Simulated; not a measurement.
# SnSe2: the cost of one run

Program: an electronic-structure code. Level of theory: DFT PBEsol, scalar-relativistic, plane waves, PAW. These are calculated values, not measurements.

3 further runs of the same task are left out: 3 set aside as unsound or not needed.

## 1. The starting structure

It takes space group P-3m1 (No. 164, trigonal). Conventional cell: a = 3.817 Å, b = 3.817 Å, c = 6.155 Å, α = 90.00°, β = 90.00°, γ = 120.00°. Around Sn (site symmetry -3m) lie 6 Se at 2.72 Å. Se (site symmetry 3m) has 3 Sn at 2.72 Å in its first shell of neighbours.

Coordinates:

```cif
data_structure
_symmetry_space_group_name_H-M 'P 1'
_symmetry_Int_Tables_number 1
_cell_length_a 3.8174
_cell_length_b 3.8174
_cell_length_c 6.1547
_cell_angle_alpha 90.000
_cell_angle_beta 90.000
_cell_angle_gamma 120.000
_cell_volume 77.68
loop_
_atom_site_label
_atom_site_type_symbol
_atom_site_fract_x
_atom_site_fract_y
_atom_site_fract_z
_atom_site_occupancy
Sn1 Sn 0.00000 0.00000 0.00000 1
Se1 Se 0.66667 0.33333 0.74217 1
Se2 Se 0.33333 0.66667 0.25783 1
```

It goes back to an entry of the Materials Project.

It is the result of an earlier relaxation at this level (volume 25.89 Å³/atom; gap on the mesh: 0.60 eV).

The other end member, SiSe2, comes from an earlier run at this level (3 atoms, E(σ→0) -11471.0455 eV, gap 0.34 eV on its own mesh).

## 2. The supercell

The supercell (0 0 -1; -2 -1 0; 1 2 0, in the relaxed cell's vectors) has 9 atoms and 3 Sn sites. Mesh and smearing are the same for all, so that energies can be compared.

## 3. End member SnSe2 in the supercell

Input file input.yaml:

```yaml
crystal:
  lattice:
    - [0.0, 0.0, -6.1546758367]
    - [-5.7261731018, -3.3060075817, 0.0]
    - [0.0, 6.6120151635, 0.0]
  atoms:
    - { symbol: Sn, position: [1.0, 0.0, 0.0] }
    - { symbol: Sn, position: [1.0, 0.3333333333, 0.6666666667] }
    - { symbol: Sn, position: [1.0, 0.6666666667, 0.3333333333] }
    - { symbol: Se, position: [0.2578299419, 0.3333333333, 0.3333333333] }
    - { symbol: Se, position: [0.2578299419, 0.6666666667, 1.0] }
    - { symbol: Se, position: [0.2578299419, 1.0, 0.6666666667] }
    - { symbol: Se, position: [0.7421700581, 0.6666666667, 0.6666666667] }
    - { symbol: Se, position: [0.7421700581, 1.0, 0.3333333333] }
    - { symbol: Se, position: [0.7421700581, 0.3333333333, 1.0] }
basis:
  ecutwfc: 420
kpoints:
  mp_grid: { grid: [6, 6, 6] }
hamiltonian:
  xc: pbesol
scf:
  occupations: { method: gaussian, width: 0.01 }
output:
  forces: true
  stress: true
  eigenvalues: true
relax:
  adjacent_minimum: "off"
  f_tol: 0.015
  max_steps: 60
  cell: { stress_tol: 0.15 }
```

Command:

```console
dft run input.yaml --threads 2 --pin off --max-ram 5120MiB --backend cpu --events-out ev --progress --plain --runs-dir out
```

What time and memory should one allow on 2 threads of AMD EPYC 9R45 (Zen 5), shared host?

About 15 s, with a peak of 0.93 GiB.
